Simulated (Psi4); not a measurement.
# SiH3Br (SiBrH3) at M06-L/cc-pVTZ (sweep point 9)

What is the vertical ionisation energy of SiH3Br (SiBrH3) at M06-L/cc-pVTZ (sweep point 9)? Input form: a Python script.

The results are computed with Psi4 1.11.

4 further runs of the same task are left out: 2 that didn't finish, 2 set aside as unsound or not needed.

**Experimental background.**

All values here refer to gaseous SiH₃Br and are taken from reference compilations.

Microwave spectroscopy gives the Si–Br bond length. One compilation lists 2.210 Å [4]; another lists 2.209 Å [3], an old value that is labelled as an equilibrium length but is probably an effective one. An effective length includes zero-point motion and would normally exceed the minimum-energy distance by a few thousandths of an ångström, more than the difference between the two entries.

Four of the molecule's six fundamentals, all from vibrational spectroscopy, are given here. The two Si–H stretches nearly coincide, with the symmetric ν₁ (a₁) at 2200 cm⁻¹ and the degenerate ν₄ (e) at 2196 cm⁻¹ [2]. The symmetric SiH₃ deformation ν₂ (a₁) lies at 930 cm⁻¹, and the Si–Br stretch ν₃ (a₁) at 430 cm⁻¹ [2]. These are observed transitions, not harmonic frequencies. Anharmonicity matters most for the Si–H stretches, whose harmonic wavenumbers lie higher by roughly 80 cm⁻¹, far more than the separation of ν₁ and ν₄.

Gas-phase measurement of the electric dipole moment gives a total of 1.33 ± 0.03 D [1].

Photoelectron spectroscopy of the gas gives a Si 2p binding energy of 108.0 eV [5], quoted as one energy for the 2p level as a whole.

Sources

[1] a printed reference work, on gas-phase electric dipole moments of inorganic molecules
[2] a printed reference work, on vibrational frequencies of small polyatomic molecules
[3] a printed reference work, on microwave rotational spectra and molecular bond lengths
[4] a printed reference work, on gas-phase molecular structures of inorganic molecules
[5] a printed reference work, on core-level binding energies from photoelectron spectroscopy

This is context; the session makes no direct comparison.

### 1 The structure to begin with

SiH3Br: 5 atoms, total charge 0, spin state singlet. SMILES: `[H][Si]([H])([H])Br`. Geometry: relaxed at GFN2-xTB.

Bond lengths: Si1–Br2 2.210 Å, Si1–H3 1.454 Å, Si1–H4 1.454 Å, Si1–H5 1.453 Å. Angles: Br2–Si1–H3 105.6°, Br2–Si1–H4 105.6°, Br2–Si1–H5 105.7°, H3–Si1–H4 113.0°, H3–Si1–H5 113.0°, H4–Si1–H5 113.0°.

### 2 The energy at M06-L/cc-pVTZ (sweep point 9)

Input file brh3si.py:

```python
import psi4

psi4.set_memory('1600 MB')
psi4.set_num_threads(1)
psi4.core.set_output_file('run.log', False)

mol = psi4.geometry("""
Si    -0.001670     0.001880    -0.207420
Br     0.013160    -0.019750     2.002820
H      1.396060     0.010900    -0.606440
H     -0.707900     1.215780    -0.582090
H     -0.699650    -1.208820    -0.606880
symmetry c1
""")

psi4.set_options({
    'basis': 'cc-pVTZ',
    'reference': 'rks',
    'puream': True,
    'scf_type': 'pk',
    'dft_radial_points': 99,
    'dft_spherical_points': 590,
})

result = psi4.energy('m06-l', molecule=mol)
print(f'total energy {result:.8f} hartree = {result * 27.211386:.5f} eV')
for k, v in sorted(psi4.core.scalar_variables().items()):
    print(f'{k:45s} {v:18.10f}')
```

Launch:

```bash
$ python brh3si.py
```

run.log:

```text
[...]
  Running in c1 symmetry.
[...]
  Nuclear repulsion =  152.061548320894701
[...]
  Multiplicity = 1
[...]
  Nalpha       = 26
  Nbeta        = 26
[...]
    Number of basis functions: 119
[...]
   @RKS iter   1: -2865.15788873402653   -1.34824e+00   1.02696e-02 DIIS/ADIIS
[...]
   @RKS iter   8: -2865.44690580579027   -5.10699e-08   6.40128e-07 DIIS
[...]
    Orbital Energies [Eh]
    ---------------------
    Doubly Occupied:
       1A   -482.124048     2A    -65.864351     3A    -62.380958
       4A    -56.085698     5A    -56.083408     6A    -56.083407
       7A     -8.693000     8A     -6.462560     9A     -6.454509
      10A     -6.454506    11A     -5.273615    12A     -3.585294
      13A     -3.580671    14A     -3.580671    15A     -2.535735
      16A     -2.533651    17A     -2.533649    18A     -2.527716
      19A     -2.527715    20A     -0.734228    21A     -0.517315
      22A     -0.356100    23A     -0.356066    24A     -0.338460
      25A     -0.267652    26A     -0.267618
[...]
  @RKS Final Energy: -2865.44690580579027
   => Energetics <=
    Nuclear Repulsion Energy =            152.0615483208947012
    One-Electron Energy =               -4289.1039584200580066
    Two-Electron Energy =                1384.9547044518315033
    DFT Exchange-Correlation Energy =    -113.3592001584584494
    Empirical Dispersion Energy =           0.0000000000000000
    VV10 Nonlocal Energy =                  0.0000000000000000
    Total Energy =                      -2865.4469058057902657
[...]
 Multipole Moments:
 ------------------------------------------------------------------------------------
     Multipole            Electronic (a.u.)      Nuclear  (a.u.)        Total (a.u.)
 ------------------------------------------------------------------------------------
 L = 1.  Multiply by 2.5417464519 to convert [e a0] to [Debye]
 Dipole X            :          0.0673834           -0.0718286           -0.0044452
 Dipole Y            :         -0.1019188            0.1075018            0.0055830
 Dipole Z            :         10.3150407          -10.9102759           -0.5952352
 Magnitude           :                                                    0.5952779
[...]
```

The script printed:

```text
total energy -2865.44690581 hartree = -77972.78182 eV
CURRENT ENERGY                                  -2865.4469058058
CURRENT REFERENCE ENERGY                        -2865.4469058058
DD SOLVATION ENERGY                                 0.0000000000
DFT FUNCTIONAL TOTAL ENERGY                     -2865.4469058058
DFT TOTAL ENERGY                                -2865.4469058058
DFT VV10 ENERGY                                     0.0000000000
DFT XC ENERGY                                    -113.3592001585
GRID ELECTRONS ALPHA                               25.9999998837
GRID ELECTRONS BETA                                25.9999998837
GRID ELECTRONS TOTAL                               51.9999997673
NUCLEAR REPULSION ENERGY                          152.0615483209
ONE-ELECTRON ENERGY                             -4289.1039584201
PCM POLARIZATION ENERGY                             0.0000000000
PE ENERGY                                           0.0000000000
SCF ITERATION ENERGY                            -2865.4469058058
SCF ITERATIONS                                      8.0000000000
SCF TOTAL ENERGY                                -2865.4469058058
TWO-ELECTRON ENERGY                              1384.9547044518
XC GRID RADIAL POINTS                              99.0000000000
XC GRID SPHERICAL POINTS                          590.0000000000
XC GRID TOTAL POINTS                           276407.0000000000
```

Run time: 38 s. Hardware: 1 thread of Intel Xeon 6975P-C (Granite Rapids), shared host; peak memory 1.5 GiB.

### 3 The doublet cation at the same level

Input file job.py:

```python
import psi4

psi4.set_memory('1600 MB')
psi4.set_num_threads(1)
psi4.set_output_file('output.dat', False)

molecule = psi4.geometry("""
1 2
Si    -0.001670     0.001880    -0.207420
Br     0.013160    -0.019750     2.002820
H      1.396060     0.010900    -0.606440
H     -0.707900     1.215780    -0.582090
H     -0.699650    -1.208820    -0.606880
symmetry c1
""")

psi4.set_options({
    'basis': 'cc-pVTZ',
    'reference': 'uks',
    'puream': True,
    'scf_type': 'pk',
    'dft_radial_points': 99,
    'dft_spherical_points': 590,
    'maxiter': 150,
})

e, wfn = psi4.energy('m06-l', return_wfn=True)
print('E =', round(e, 9))
```

Launch:

```bash
$ python job.py
```

output.dat:

```text
[...]
  Running in c1 symmetry.
[...]
  Nuclear repulsion =  152.061548320894701
[...]
  Multiplicity = 2
[...]
  Nalpha       = 26
  Nbeta        = 25
[...]
    Number of basis functions: 119
[...]
   @UKS iter   1: -2864.86076060011283   -1.05111e+00   9.15183e-03 DIIS/ADIIS
[...]
   @UKS iter  22: -2865.06166707922830   -1.92435e-08   3.55303e-08 DIIS
[...]
   @S^2 Observed:                7.553435655E-01
[...]
    Orbital Energies [Eh]
    ---------------------
    Alpha Occupied:
       1A   -482.446138     2A    -66.095901     3A    -62.700206
       4A    -56.407754     5A    -56.403863     6A    -56.401493
       7A     -9.010474     8A     -6.784150     9A     -6.774427
      10A     -6.766059    11A     -5.506194    12A     -3.818940
      13A     -3.813605    14A     -3.811746    15A     -2.857345
      16A     -2.856154    17A     -2.849938    18A     -2.842570
      19A     -2.841774    20A     -1.042537    21A     -0.755053
      22A     -0.617320    23A     -0.604515    24A     -0.584984
      25A     -0.560758    26A     -0.530754
    Alpha Virtual:
[...]
  @UKS Final Energy: -2865.06166707922830
   => Energetics <=
    Nuclear Repulsion Energy =            152.0615483208947012
    One-Electron Energy =               -4274.2710938199215889
    Two-Electron Energy =                1370.2064521243728450
    DFT Exchange-Correlation Energy =    -113.0585737045743002
    Empirical Dispersion Energy =           0.0000000000000000
    VV10 Nonlocal Energy =                  0.0000000000000000
    Total Energy =                      -2865.0616670792283003
[...]
 Multipole Moments:
 ------------------------------------------------------------------------------------
     Multipole            Electronic (a.u.)      Nuclear  (a.u.)        Total (a.u.)
 ------------------------------------------------------------------------------------
 L = 1.  Multiply by 2.5417464519 to convert [e a0] to [Debye]
 Dipole X            :          0.1801124           -0.0718286            0.1082838
 Dipole Y            :         -0.0918638            0.1075018            0.0156380
 Dipole Z            :          9.7723264          -10.9102759           -1.1379495
 Magnitude           :                                                    1.1431968
[...]
```

Standard output:

```text
E = -2865.061667079
```

It took 84 s on 1 thread of Intel Xeon 6975P-C (Granite Rapids), shared host; peak memory 1.5 GiB.

### 4 Summary of results

Level: M06-L/cc-pVTZ (sweep point 9).

| quantity | value |
| --- | --- |
| singlet SiH3Br: total energy | -2865.44691 Eh |
| singlet SiH3Br: dipole moment | 1.51 D |
| singlet SiH3Br: HOMO energy | -7.28 eV |
| singlet SiH3Br: LUMO energy | -0.43 eV |
| singlet SiH3Br: HOMO–LUMO gap | 6.86 eV |
| doublet cation: total energy | -2865.06167 Eh |
| doublet cation: HOMO energy (highest over α and β) | -14.15 eV |
| doublet cation: LUMO energy (lowest over α and β) | -13.74 eV |
| doublet cation: ⟨S²⟩ | 0.755 |
| vertical ionisation energy (to the doublet cation) | 10.483 eV |

The vertical ionisation energy comes to 10.48 eV (242 kcal/mol). The negative HOMO energy of the first species, 7.28 eV, lies 3.20 eV below that difference.
